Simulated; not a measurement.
# YbSe (Fm-3m): from the first guess to the electronic structure

Aim: bring YbSe (Fm-3m) to zero pressure, then compute its bands, density of states and charges.

Method: DFT PBEsol, scalar-relativistic, plane waves, PAW.

**1. Starting point**

The structure is cubic, space group Fm-3m (No. 225). Conventional cell: a = 5.867 Å, b = 5.867 Å, c = 5.867 Å, α = 90.00°, β = 90.00°, γ = 90.00°. Around Yb (site symmetry m-3m) lie 6 Se at 2.93 Å. Se (site symmetry m-3m) is surrounded by 6 Yb at 2.93 Å.

Coordinates:

```cif
data_structure
_symmetry_space_group_name_H-M 'Fm-3m'
_symmetry_Int_Tables_number 225
_cell_length_a 5.8670
_cell_length_b 5.8670
_cell_length_c 5.8670
_cell_angle_alpha 90.000
_cell_angle_beta 90.000
_cell_angle_gamma 90.000
_cell_volume 201.95
loop_
_atom_site_label
_atom_site_type_symbol
_atom_site_symmetry_multiplicity
_atom_site_Wyckoff_symbol
_atom_site_fract_x
_atom_site_fract_y
_atom_site_fract_z
_atom_site_occupancy
Yb1 Yb 4 a 0.00000 0.00000 0.00000 1
Se1 Se 4 b 0.50000 0.00000 0.00000 1
```

**2. At the starting volume**

Input file input.yaml:

```yaml
crystal:
  lattice:
    - [0.0, 2.9335, 2.9335]
    - [2.9335, 0.0, 2.9335]
    - [2.9335, 2.9335, 0.0]
  atoms:
    - { symbol: Yb, position: [0.0, 0.0, 0.0] }
    - { symbol: Se, position: [0.5, 0.5, 0.5] }
basis:
  ecutwfc: 420
  ecutrho_ratio: 4
kpoints:
  mp_grid: { grid: [10, 10, 10] }
hamiltonian:
  xc: pbesol
scf:
  occupations: { method: gaussian, width: 0.05 }
output:
  forces: true
  stress: true
  eigenvalues: true
```

Started as:

```sh
dft run input.yaml --threads 1 --pin off --max-ram 2560MiB --backend cpu --events-out ev --progress --plain --runs-dir out
```

Further steps of the session: A step to a new volume; A step to a new volume; A single point with the electronic structure.

Q: Predict the outcome of this session. Wanted: space group; conventional cell; volume; pressure; gap; states at the Fermi level; Bader charges.

The runs gave:

| quantity | value |
| --- | --- |
| space group | Fm-3m (No. 225) |
| conventional cell | a = 5.729 Å, b = 5.729 Å, c = 5.729 Å, α = 90.00°, β = 90.00°, γ = 90.00° |
| volume | 23.499 Å³/atom |
| pressure | 0.01 GPa |
| gap | none (metal) |
| states at the Fermi level | about 13 (mean within 0.5 eV; 0.74 at the level itself) per eV per cell |
| Bader charges | Yb +1.40; Se -1.40 e |

Over the 3 runs shown the cell moved from 25.24 to 23.50 Å³/atom, a change of -6.9 %, where the pressure is zero within 0.01 GPa. It comes out metallic; the largest share of the states at the Fermi level is Yb 4f (97 % of the projected weight). Yb gives up the most charge, +1.40 e by Bader's partition. Measured lattice constant a of YbSe: 5.934 Å (a printed reference work, data compilation, original work of 1974). This calculation gives 5.729 Å (-3.5 %). The calculation is for 0 K without zero-point motion. Spin polarisation wasn't allowed in this run. Without a U the filled Yb 4f bands lie too high, so the metal holds for this level alone. Spin–orbit coupling is left out, though the cell holds Yb; it splits the 4f levels.

**Sources of the measured values.**

A printed reference work, data compilation, original work of 1974 reports, for a bulk crystal of YbSe: lattice constant a 5.934 ± 0.001 Å.

Timing: 4 timed runs behind this (PBEsol single point; inputs of 2 atoms) needed 3.9 to 27 s of wall time each, on one thread of Intel Xeon Platinum 8259CL (Skylake/Cascade Lake). The hosts were shared with other jobs. The program was a development build.
